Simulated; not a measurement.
# RuSe2: relaxation and properties

Method: DFT PBE, scalar-relativistic, plane waves, PAW.

## (1) The structure to begin with

Symmetry: Pa-3, No. 205, cubic system. The conventional cell has a = 5.934 Å, b = 5.934 Å, c = 5.934 Å, α = 90.00°, β = 90.00°, γ = 90.00°. Around Ru (site symmetry -3) lie 6 Se at 2.47 Å. Se (site symmetry 3) is surrounded by 1 Se at 2.45 Å and 3 Ru at 2.47 Å.

Coordinates:

```cif
data_structure
_symmetry_space_group_name_H-M 'P 1'
_symmetry_Int_Tables_number 1
_cell_length_a 5.9336
_cell_length_b 5.9336
_cell_length_c 5.9336
_cell_angle_alpha 90.000
_cell_angle_beta 90.000
_cell_angle_gamma 90.000
_cell_volume 208.91
loop_
_atom_site_label
_atom_site_type_symbol
_atom_site_fract_x
_atom_site_fract_y
_atom_site_fract_z
_atom_site_occupancy
Ru1 Ru 0.00000 0.00000 0.00000 1
Ru2 Ru 0.50000 0.00000 0.50000 1
Ru3 Ru 0.50000 0.50000 0.00000 1
Ru4 Ru 0.00000 0.50000 0.50000 1
Se1 Se 0.38065 0.38065 0.38065 1
Se2 Se 0.11935 0.61935 0.88065 1
Se3 Se 0.88065 0.11935 0.61935 1
Se4 Se 0.61935 0.88065 0.11935 1
Se5 Se 0.61935 0.61935 0.61935 1
Se6 Se 0.88065 0.38065 0.11935 1
Se7 Se 0.11935 0.88065 0.38065 1
Se8 Se 0.38065 0.11935 0.88065 1
```

The structure comes from the Crystallography Open Database.

(A quick probe on a coarse mesh, which set the mesh and smearing, is not shown.)

## (3) The relaxation

Contents of input.yaml:

```yaml
crystal:
  lattice:
    - [5.9336, 0.0, 0.0]
    - [0.0, 5.9336, 0.0]
    - [0.0, 0.0, 5.9336]
  atoms:
    - { symbol: Ru, position: [0.0, 0.0, 0.0] }
    - { symbol: Ru, position: [0.5, 0.0, 0.5] }
    - { symbol: Ru, position: [0.5, 0.5, 0.0] }
    - { symbol: Ru, position: [0.0, 0.5, 0.5] }
    - { symbol: Se, position: [0.38065, 0.38065, 0.38065] }
    - { symbol: Se, position: [0.11935, 0.61935, 0.88065] }
    - { symbol: Se, position: [0.88065, 0.11935, 0.61935] }
    - { symbol: Se, position: [0.61935, 0.88065, 0.11935] }
    - { symbol: Se, position: [0.61935, 0.61935, 0.61935] }
    - { symbol: Se, position: [0.88065, 0.38065, 0.11935] }
    - { symbol: Se, position: [0.11935, 0.88065, 0.38065] }
    - { symbol: Se, position: [0.38065, 0.11935, 0.88065] }
basis:
  ecutwfc: 420
kpoints:
  mp_grid: { grid: [6, 6, 6] }
hamiltonian:
  xc: pbe
scf:
  occupations: { method: gaussian, width: 0.02 }
output:
  forces: true
  stress: true
  eigenvalues: true
  write_density: true
  write_potential: true
  elf: true
  volumetric_format: npy
relax:
  adjacent_minimum: "off"
  f_tol: 0.005
  max_steps: 80
  cell: { stress_tol: 0.05 }
```

On the command line:

```sh
$ dft run input.yaml --threads 8 --pin off --max-ram 22528MiB --backend cpu --events-out ev --progress --plain --runs-dir out
```

**Question.** How long does this run take on 8 threads of an x86-64 CPU, shared host, and how much memory does it need?

About 32 s, with a peak of 1.6 GiB.
